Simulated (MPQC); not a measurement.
# SiH4 (silane): SVWN5/cc-pVTZ

Aim: the energy change on altering one bond length of SiH4 (silane) at SVWN5/cc-pVTZ, from 2 runs. 

Program for the calculation: MPQC 2.3.1.

8 further runs of the same task are left out: 3 that didn't finish, 5 set aside as unsound or not needed.

**What is known from experiment.**

All values here are for the gas-phase molecule and come from reference works, so they suit general comparison rather than fine tests. The Si–H bond length is given as 1.480 ± 0.005 Å [3], with 1.479 Å [1] and 1.481 Å [2] beside it.

The vibrational fundamentals include the symmetric stretch ν₁ (a₁) at 2187.0 cm⁻¹, the antisymmetric stretch ν₃ (t₂) at 2190.6 cm⁻¹ and the bend ν₄ (t₂) at 914.2 cm⁻¹ [7]. Anharmonicity puts the observed stretches roughly 80 cm⁻¹ below harmonic frequencies, far more than the gap between the two.

The standard enthalpy of formation of the gas is 34.3 kJ/mol [4]; another compilation gives 8.2 kcal/mol at 298.15 K [6], which is the same value within rounding. Relative to a static reaction energy from solid silicon and H₂, zero-point motion raises the enthalpy by about 20 kJ/mol, and thermal terms at room temperature lower it by about 10 kJ/mol.

The first ionisation energy is 11.00 ± 0.02 eV [10]. This corresponds to the adiabatic threshold; vertical ionisation lies more than 1 eV higher, because the cation distorts strongly from the tetrahedral shape.

For the Si 2p core level, Rydberg series limits in soft X-ray absorption lie at 107.2 eV (2p₃/₂) and 107.8 eV (2p₁/₂) [9]. The difference of 0.6 eV is the spin-orbit splitting. Photoelectron spectroscopy gives a Si 2p binding energy of 107.1 eV [12], slightly below both limits.

Gas-kinetic measurements give Arrhenius activation energies for hydrogen abstraction. For attack by CF₃ they are 4.9 kcal/mol with SiH₄ and 6.0 kcal/mol with SiD₄; for CH₃ they are 6.9 and 8.2 kcal/mol [8]. Deuteration thus raises the activation energy by 1.1 and 1.3 kcal/mol, in the direction expected from the lower zero-point energy of the Si–D bond. These are fitted rate parameters, not classical barrier heights.

The remaining values are less secure. The bend ν₂ (e) is listed at 974.6 cm⁻¹ [7], a little above the usual value of about 970 cm⁻¹. Stretching frequencies of 2180 cm⁻¹ (symmetric) and 2183 cm⁻¹ (antisymmetric) [1] are old and several cm⁻¹ too low. A formation enthalpy of 30.54 kJ/mol [5] is likewise an older figure, below the now usual 34 kJ/mol. The average dipole polarizability of 5.44 × 10⁻²⁴ cm³ [11] is unusually high, the usual value being about 4.8 × 10⁻²⁴ cm³.

Sources

[1] a printed reference work, on XH stretching frequencies of simple hydrides
[2] a printed reference work, on equilibrium geometries of small hydride molecules
[3] a printed reference work, on bond lengths and angles of inorganic molecules
[4] a printed reference work, on standard thermodynamic data of inorganic substances
[5] a printed reference work, on standard thermochemical data of inorganic and organic substances
[6] a printed reference work, on standard thermochemical properties of inorganic compounds
[7] a printed reference work, on vibrational frequencies of small polyatomic molecules
[8] a printed reference work, on gas-phase hydrogen abstraction by radicals from silanes
[9] a printed reference work, on synchrotron absorption and photoionization spectroscopy of molecules
[10] a printed reference work, on ionisation energies of gas-phase atoms and small molecules
[11] a printed reference work, on average electric dipole polarizabilities of molecules
[12] a printed reference work, on core-level binding energies from photoelectron spectroscopy

This is context; the session makes no direct comparison.

### Step 1. The system as given

SiH4: 5 atoms, total charge 0, spin state singlet. As SMILES, `[SiH4]`. The coordinates come from a PBE0-D4/def2-TZVP relaxation.

Bond lengths: Si1–H2 1.485 Å, Si1–H3 1.485 Å, Si1–H4 1.485 Å, Si1–H5 1.485 Å. Angles: H2–Si1–H3 109.5°, H2–Si1–H4 109.5°, H2–Si1–H5 109.5°, H3–Si1–H4 109.5°, H3–Si1–H5 109.5°, H4–Si1–H5 109.5°.

### Step 2. A single-point energy at SVWN5/cc-pVTZ

Contents of run.in:

```
molecule<Molecule>: (
    symmetry = c1
    unit = bohr
    { atoms geometry } = {
        Si [ 0.00000000     0.00000000    -0.00018897 ]
        H  [ 1.82849900    -1.30088746     1.68355700 ]
        H  [ -2.51522547     0.08484870     1.23966034 ]
        H  [ -0.19861022    -1.39896425    -2.42376273 ]
        H  [ 0.88533669     2.61500301    -0.49926564 ]
    }
)
basis<GaussianBasisSet>: (
    name = "cc-pVTZ"
    molecule = $:molecule
    basisdir = "."
    puream = yes
)
mpqc: (
    checkpoint = no
    savestate = no
    restart = no
    do_energy = yes
    do_gradient = no
    optimize = no
    mole<CLKS>: (
        molecule = $:molecule
        basis = $:basis
        total_charge = 0
        memory = 1000000000
        print_evals = yes
        print_npa = yes
        maxiter = 120
        value_accuracy = 1e-08
        functional<StdDenFunctional>: ( name = "SVWN5" )
        integrator<RadialAngularIntegrator>: ( grid = xfine )
        guess_wavefunction<CLHF>: (
            molecule = $:molecule
            total_charge = 0
            memory = 1000000000
            value_accuracy = 1e-3
            basis<GaussianBasisSet>: (
                name = "3-21G"
                molecule = $:molecule
            )
        )
    )
)
```

The basis set cc-pVTZ is read from a file made from the Basis Set Exchange's data (not shown).

Command:

```bash
$ mpqc run.in > run.out
```

The log of the run:

```text
MPQC: Massively Parallel Quantum Chemistry
[...]
      CLSCF::init: total charge = 0
[...]
      nbasis = 21
[...]
      iter     1 energy = -289.5106181876 delta = 3.16183e-01
[...]
  Integrated electron density error = -0.000171223729
  iter     1 energy = -290.5273861660 delta = 9.83588e-02
  Integrated electron density error = 0.000009949710
  iter     2 energy = -290.6670024776 delta = 2.59101e-02
[...]
  Integrated electron density error = -0.000000003456
  iter     8 energy = -290.6758271096 delta = 3.85267e-06
  Integrated electron density error = -0.000000003472
  iter     9 energy = -290.6758271097 delta = 5.29139e-07
  Integrated electron density error = -0.000000003474
  iter    10 energy = -290.6758271097 delta = 4.36485e-08
  Integrated electron density error = -0.000000003474
  iter    11 energy = -290.6758271097 delta = 1.76371e-08
[...]
  LUMO is    10   A =   0.005144
  total scf energy = -290.6758271097
Value of the MolecularEnergy: -290.6758271097
[...]
        symmetry = c1
[...]
```

Wall time 25 s (1 thread of Arm Neoverse V1, shared host); peak memory 0.52 GiB.

### Step 3. The distorted shape, same level

Contents of mol.in:

```
% H4Si
molecule<Molecule>: (
   symmetry = c1
   unit = angstrom
   { atoms geometry } = {
      Si [ -0.374786      -1.106999       0.211172 ]
      H  [ 0.592814      -1.795399       1.102172 ]
      H  [ -1.705786      -1.062099       0.867272 ]
      H  [ -0.479886      -1.847299      -1.071328 ]
      H  [ 0.468500       1.383800      -0.264200 ]
   }
)
basis<GaussianBasisSet>: (
   name = "cc-pVTZ"
   molecule = $:molecule
   basisdir = "."
   puream = yes
)
mpqc: (
   checkpoint = no
   savestate = no
   restart = no
   do_energy = yes
   do_gradient = no
   optimize = no
   mole<CLKS>: (
      molecule = $:molecule
      basis = $:basis
      total_charge = 0
      memory = 1000000000
      print_evals = yes
      print_npa = yes
      maxiter = 120
      value_accuracy = 1e-08
      functional<StdDenFunctional>: ( name = "SVWN5" )
      integrator<RadialAngularIntegrator>: ( grid = xfine )
      guess_wavefunction<ExtendedHuckelWfn>: (
         molecule = $:molecule
         total_charge = 0
         multiplicity = 1
         basis<GaussianBasisSet>: (
            name = "STO-3G"
            molecule = $:molecule
         )
      )
   )
)
```

The basis set cc-pVTZ is read from a file made from the Basis Set Exchange's data (not shown).

Command:

```bash
$ mpqc -o mol.out mol.in
```

The log of the run:

```text
MPQC: Massively Parallel Quantum Chemistry
[...]
  CLSCF::init: total charge = 0
[...]
  nbasis = 90
[...]
  Integrated electron density error = 0.000038076828
  iter     1 energy = -256.1003388528 delta = 1.57819e-01
  Integrated electron density error = -0.000051891896
  iter     2 energy = -285.3423720999 delta = 1.50205e-01
[...]
  Integrated electron density error = -0.000000010795
  iter    18 energy = -290.5639581673 delta = 7.54153e-07
  Integrated electron density error = -0.000000010795
  iter    19 energy = -290.5639581673 delta = 1.52981e-06
  Integrated electron density error = -0.000000010795
  iter    20 energy = -290.5639581677 delta = 7.59025e-07
  Integrated electron density error = -0.000000010791
  iter    21 energy = -290.5639581677 delta = 2.04033e-08
[...]
  LUMO is    10   A =  -0.136690
  total scf energy = -290.5639581677
Value of the MolecularEnergy: -290.5639581677
[...]
        symmetry = c1
[...]
```

Wall time 38 s (1 thread of Arm Neoverse V1, shared host); peak memory 0.52 GiB.

### Step 4. What came out

Level: SVWN5/cc-pVTZ.

| quantity | value |
| --- | --- |
| first shape: total energy | -290.67583 Eh |
| first shape: HOMO energy | -8.52 eV |
| first shape: LUMO energy | 0.14 eV |
| first shape: HOMO–LUMO gap | 8.66 eV |
| distorted shape: total energy | -290.56396 Eh |
| distorted shape: HOMO energy | -6.46 eV |
| distorted shape: LUMO energy | -3.72 eV |
| distorted shape: HOMO–LUMO gap | 2.74 eV |
| energy change with the Si1–H5 bond stretched from 1.485 to 2.672 Å | 3.044 eV |

What this shows: One bond (distorted shape) is far stretched, which a spin-restricted single reference describes badly; a broken-symmetry solution may lie lower. With the Si1–H5 bond stretched from 1.485 to 2.672 Å the energy rises by 3.04 eV (294 kJ/mol). The first shape isn't relaxed at this level, so the change isn't measured from a minimum. A restricted reference can't describe the breaking bond well at this length.
